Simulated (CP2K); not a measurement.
**SiCl4 (silicon tetrachloride): PBE0/cc-pVDZ**

What is the energy change on altering one bond length of SiCl4 (silicon tetrachloride) at PBE0/cc-pVDZ? 

The results are computed with CP2K 2026.2.

2 further runs of the same task are left out: 2 that didn't finish.

**Experimental background.**

Silicon tetrachloride is a tetrahedral molecule, described here mainly in the gas phase by values compiled in reference works, which serve for orientation rather than as fine tests. The Si–Cl bond length is 202.0 pm [5].

Photoelectron spectroscopy of the valence shell gives an adiabatic ionisation energy of 11.79 ± 0.01 eV for the 1t₁ orbital [1]. The vertical value for the same orbital is 12.12 ± 0.02 eV [1], which is 0.33 eV higher, so the two should not be interchanged in a comparison. Further vertical energies include 13.03 ± 0.03 eV for 3t₂, 15.27 ± 0.01 eV for 2t₂ and 18.10 ± 0.02 eV for 2a₁ [1].

In the core region, the Si 2p binding energy of the gas is 110.3 eV, also from photoelectron spectroscopy [7]. Spin–orbit coupling, absent from a scalar-relativistic calculation, places 2p₃/₂ roughly 0.2 eV below the weighted mean of the Si 2p level and 2p₁/₂ roughly 0.4 eV above it.

The compiled vibrational frequencies, which probably come from Raman spectra of the liquid, are 150 cm⁻¹ for the doubly degenerate bend, 221 cm⁻¹ for the triply degenerate bend and 424 cm⁻¹ for the symmetric stretch [8]. For the triply degenerate stretch the same compilation gives 608 cm⁻¹ [8], an older value that is low beside the usual gas-phase one near 620 cm⁻¹.

The enthalpy of formation of the gas from the elements is tabulated as −657.0 kJ/mol [2] and as −662.75 kJ/mol [3], a difference of 5.75 kJ/mol. An older compiled value at 298.15 K, −150 ± 1 kcal/mol [4], is about 30 to 35 kJ/mol less negative than these, well outside its stated uncertainty, and is doubtful.

The tabulated mean Si–Cl bond energy is 381 kJ/mol [6], which is low beside the mean of roughly 400 kJ/mol that follows from the first two formation enthalpies above. It is also well below the energy needed to remove the first chlorine atom from SiCl₄ and is not to be compared with a calculated first dissociation energy.

Sources

[1] a printed reference work, on photoelectron ionization energies of small inorganic molecules
[2] a printed reference work, on standard thermodynamic data of inorganic and organic substances
[3] a printed reference work, on thermochemical and exergy tables of inorganic chemicals
[4] a printed reference work, on thermodynamic tables of gaseous halides and elements
[5] a printed reference work, on bond lengths and angles of period 3 molecules
[6] a printed reference work, on properties and production of silicon halides
[7] a printed reference work, on core-level binding energies from photoelectron spectroscopy
[8] a printed reference work, on molecular constants of gaseous chlorine compounds

The runs below aren't set against these values.

## (1) The structure to begin with

SiCl4 has 5 atoms, charge 0, and is taken as a singlet. As SMILES, `Cl[Si](Cl)(Cl)Cl`. The coordinates come from a PBE0-D4/def2-TZVP relaxation.

Bond lengths: Cl1–Si2 2.021 Å, Si2–Cl3 2.022 Å, Si2–Cl4 2.022 Å, Si2–Cl5 2.021 Å. Angles: Cl1–Si2–Cl3 109.5°, Cl1–Si2–Cl4 109.5°, Cl1–Si2–Cl5 109.5°, Cl3–Si2–Cl4 109.5°, Cl3–Si2–Cl5 109.5°, Cl4–Si2–Cl5 109.5°.

## (2) The energy at PBE0/cc-pVDZ

Contents of qs.inp:

```
&GLOBAL
  PROJECT_NAME qs
  RUN_TYPE ENERGY
  PRINT_LEVEL MEDIUM
&END GLOBAL

&FORCE_EVAL
  METHOD QS
  &DFT
    BASIS_SET_FILE_NAME ./cc_pvdz.basis
    POTENTIAL_FILE_NAME POTENTIAL
    &QS
      METHOD GAPW
      EPS_DEFAULT 1.0E-10
    &END QS
    &MGRID
      CUTOFF 280
      REL_CUTOFF 50
      NGRIDS 4
    &END MGRID
    &POISSON
      PERIODIC NONE
      POISSON_SOLVER MULTIPOLE
    &END POISSON
    &SCF
      SCF_GUESS ATOMIC
      EPS_SCF 1.0E-07
      MAX_SCF 80
      ADDED_MOS 5
      &DIAGONALIZATION
        ALGORITHM STANDARD
      &END DIAGONALIZATION
      &MIXING
        METHOD DIRECT_P_MIXING
        ALPHA 0.4
      &END MIXING
    &END SCF
    ! functional
    &XC
      &XC_FUNCTIONAL
        &HYB_GGA_XC_PBEH
        &END HYB_GGA_XC_PBEH
      &END XC_FUNCTIONAL
      &HF
        FRACTION 0.25
        &SCREENING
          EPS_SCHWARZ 1.0E-10
        &END SCREENING
        &MEMORY
          MAX_MEMORY 1050
        &END MEMORY
      &END HF
    &END XC
    &PRINT
      &MOMENTS
        PERIODIC F
        REFERENCE COM
        MAX_MOMENT 1
      &END MOMENTS
      &MO ON
        ENERGIES T
        OCCUPATION_NUMBERS T
        NDIGITS 6
        &EACH
          QS_SCF 0
        &END EACH
        ADD_LAST NUMERIC
      &END MO
      &LOWDIN ON
      &END LOWDIN
      &HIRSHFELD OFF
      &END HIRSHFELD
    &END PRINT
  &END DFT
  ! structure
  &SUBSYS
    &CELL
      ABC 9.9 10.1 10.2
      PERIODIC NONE
    &END CELL
    &COORD
      Cl     3.765750     4.609650     6.719200
      Si     4.738350     4.682550     4.948600
      Cl     6.383750     3.511350     5.035000
      Cl     3.516250     4.020350     3.480800
      Cl     5.287650     6.588650     4.559400
    &END COORD
    &KIND Cl
      BASIS_SET cc-pVDZ
      POTENTIAL ALL
      LEBEDEV_GRID 194
      RADIAL_GRID 100
    &END KIND
    &KIND Si
      BASIS_SET cc-pVDZ
      POTENTIAL ALL
      LEBEDEV_GRID 194
      RADIAL_GRID 100
    &END KIND
  &END SUBSYS
&END FORCE_EVAL
```

Run with:

```
OMP_NUM_THREADS=1 cp2k.psmp qs.inp > qs.out
```

Standard output:

```text
CP2K| version string:                                       CP2K version 2026.2
[...]
 GLOBAL| Method name                                                        CP2K
[...]
 GLOBAL| Run type                                                         ENERGY
[...]
 DFT| Spin restricted Kohn-Sham (RKS) calculation                            RKS
 DFT| Multiplicity                                                             1
[...]
 DFT| Charge                                                                   0
[...]
 FUNCTIONAL| HYB_GGA_XC_PBEH:
[...]
 QS| Method:                                                                GAPW
[...]
 QS| Density cutoff [a.u.]:                                                140.0
[...]
 QS| Relative density cutoff [a.u.]:                                        25.0
[...]
                             - Atoms:                                          5
[...]
                             - Spherical basis functions:                     90
[...]
 Number of electrons:                                                         82
[...]
     1 P_Mix/Diag. 0.40E+00   21.4     0.77240334     -2130.5218701333 -2.13E+03
[...]
    14 DIIS/Diag.  0.23E-07    1.0     0.00000005     -2129.7864785093  1.36E-12
  *** SCF run converged in    14 steps ***
[...]
  Overlap energy of the core charge distribution:               0.00000005303641
  Self energy of the core charge distribution:               -921.03011283156457
  Core Hamiltonian energy:                                  -1224.22591530784075
  Hartree energy:                                             147.41616486738042
  Exchange-correlation energy:                                -14.77853029837191
  Hartree-Fock Exchange energy:                               -32.68350390083852
[...]
                     Mulliken Population Analysis
 #  Atom  Element  Kind  Atomic population                           Net charge
       1     Cl       1         17.138902                             -0.138902
       2     Si       2         13.443766                              0.556234
       3     Cl       1         17.139236                             -0.139236
       4     Cl       1         17.139776                             -0.139776
       5     Cl       1         17.138321                             -0.138321
 # Total charge                             82.000000                  0.000000
[...]
  Dipole moment [Debye]
    X=  0.5356661E-02 Y=  0.1371156E-01 Z=  0.6386302E-02  Total=      0.0160464
 ENERGY| Total FORCE_EVAL ( QS ) energy [hartree]          -2129.786478509264271
[...]
```

Wall time 36 s (1 thread of Arm Neoverse V2, shared host); peak memory 0.62 GiB.

## (3) The distorted shape, same level

Contents of molecule.inp:

```
&GLOBAL
    PROJECT_NAME molecule
    RUN_TYPE ENERGY
    PRINT_LEVEL MEDIUM
&END GLOBAL

&FORCE_EVAL
    METHOD QS
    &DFT
        BASIS_SET_FILE_NAME ./cc_pvdz.basis
        POTENTIAL_FILE_NAME POTENTIAL
        CHARGE 0
        MULTIPLICITY 1
        &QS
            METHOD GAPW
            EPS_DEFAULT 1.0E-10
        &END QS
        &MGRID
            CUTOFF 280
            REL_CUTOFF 50
            NGRIDS 4
        &END MGRID
        &POISSON
            PERIODIC NONE
            POISSON_SOLVER MULTIPOLE
        &END POISSON
        &SCF
            SCF_GUESS ATOMIC
            EPS_SCF 1.0E-06
            MAX_SCF 50
            &OT ON
                MINIMIZER CG
                PRECONDITIONER FULL_ALL
            &END OT
            &OUTER_SCF
                EPS_SCF 1.0E-06
                MAX_SCF 5
            &END OUTER_SCF
        &END SCF
        &XC
            &XC_FUNCTIONAL
                &HYB_GGA_XC_PBEH
                &END HYB_GGA_XC_PBEH
            &END XC_FUNCTIONAL
            &HF
                FRACTION 0.25
                &SCREENING
                    EPS_SCHWARZ 1.0E-10
                    SCREEN_ON_INITIAL_P F
                &END SCREENING
                &INTERACTION_POTENTIAL
                    POTENTIAL_TYPE COULOMB
                &END INTERACTION_POTENTIAL
                &MEMORY
                    MAX_MEMORY 1050
                &END MEMORY
            &END HF
        &END XC
        &PRINT
            &MOMENTS
                PERIODIC F
                REFERENCE COM
                MAX_MOMENT 1
            &END MOMENTS
            &MO_CUBES
                NLUMO 3
                NHOMO -1
                WRITE_CUBE F
            &END MO_CUBES
            &LOWDIN ON
            &END LOWDIN
            &HIRSHFELD OFF
            &END HIRSHFELD
        &END PRINT
    &END DFT
    &SUBSYS
        &CELL
            ABC [angstrom] 9.9 12.4 10.2
            PERIODIC NONE
        &END CELL
        &COORD
            Cl    -1.621766    -2.374939     2.229344
            Si    -0.649166    -2.302039     0.458744
            Cl     0.996234    -3.473239     0.545144
            Cl    -1.871266    -2.964239    -1.009056
            Cl     0.559300     1.891400    -0.397500
        &END COORD
        &TOPOLOGY
            &CENTER_COORDINATES
            &END CENTER_COORDINATES
        &END TOPOLOGY
        &KIND Cl
            BASIS_SET cc-pVDZ
            POTENTIAL ALL
            LEBEDEV_GRID 194
            RADIAL_GRID 100
        &END KIND
        &KIND Si
            BASIS_SET cc-pVDZ
            POTENTIAL ALL
            LEBEDEV_GRID 194
            RADIAL_GRID 100
        &END KIND
    &END SUBSYS
&END FORCE_EVAL
```

Run with:

```
OMP_NUM_THREADS=1 cp2k.psmp molecule.inp > molecule.out
```

Standard output, cut to the lines that bear on the results:

```text
CP2K| version string:                                       CP2K version 2026.2
[...]
 GLOBAL| Method name                                                        CP2K
[...]
 GLOBAL| Run type                                                         ENERGY
[...]
 DFT| Spin restricted Kohn-Sham (RKS) calculation                            RKS
 DFT| Multiplicity                                                             1
[...]
 DFT| Charge                                                                   0
[...]
 FUNCTIONAL| HYB_GGA_XC_PBEH:
[...]
 QS| Method:                                                                GAPW
[...]
 QS| Density cutoff [a.u.]:                                                140.0
[...]
 QS| Relative density cutoff [a.u.]:                                        25.0
[...]
                             - Atoms:                                          5
[...]
                             - Spherical basis functions:                     90
[...]
 Number of electrons:                                                         82
[...]
     1 OT CG       0.15E+00   18.1     0.39252833     -2068.1193631734 -2.07E+03
[...]
    20 OT CG       0.10E+00    1.1     0.00000066     -2129.5998312707 -5.61E-10
  *** SCF run converged in    20 steps ***
[...]
  Overlap energy of the core charge distribution:               0.00000003977720
  Self energy of the core charge distribution:               -921.03011283156457
  Core Hamiltonian energy:                                  -1224.45764139014068
  Hartree energy:                                             147.64464733837369
  Exchange-correlation energy:                                -14.63885901236996
  Hartree-Fock Exchange energy:                               -32.62044127425990
[...]
                     Mulliken Population Analysis
 #  Atom  Element  Kind  Atomic population                           Net charge
       1     Cl       1         17.066219                             -0.066219
       2     Si       2         13.441003                              0.558997
       3     Cl       1         17.065823                             -0.065823
       4     Cl       1         17.067196                             -0.067196
[...]
  Dipole moment [Debye]
    X= -0.2020679E+01 Y= -0.6991816E+01 Z=  0.1438610E+01  Total=      7.4187756
[...]
 HOMO - LUMO gap [eV] :    1.288178
 ENERGY| Total FORCE_EVAL ( QS ) energy [hartree]          -2129.599831270704726
[...]
```

It took 2.4 min on 1 thread of Arm Neoverse V2, shared host; peak memory 0.69 GiB.

## (4) Outcome

Level: PBE0/cc-pVDZ.

| quantity | value |
| --- | --- |
| first shape: total energy | -2129.78648 Eh |
| first shape: dipole moment | 0.02 D |
| first shape: HOMO energy | -9.47 eV |
| first shape: LUMO energy | -0.49 eV |
| first shape: HOMO–LUMO gap | 8.98 eV |
| distorted shape: total energy | -2129.59983 Eh |
| distorted shape: dipole moment | 7.42 D |
| distorted shape: HOMO energy | -7.21 eV |
| distorted shape: LUMO energy | -5.92 eV |
| distorted shape: HOMO–LUMO gap | 1.29 eV |
| energy change with the Si2–Cl5 bond stretched from 2.021 to 4.447 Å | 5.079 eV |

In words: One bond (distorted shape) is far stretched, which a spin-restricted single reference describes badly; a broken-symmetry solution may lie lower. With the Si2–Cl5 bond stretched from 2.021 to 4.447 Å the energy rises by 5.08 eV (490 kJ/mol). The first shape isn't relaxed at this level, so the change isn't measured from a minimum. A restricted reference can't describe the breaking bond well at this length.
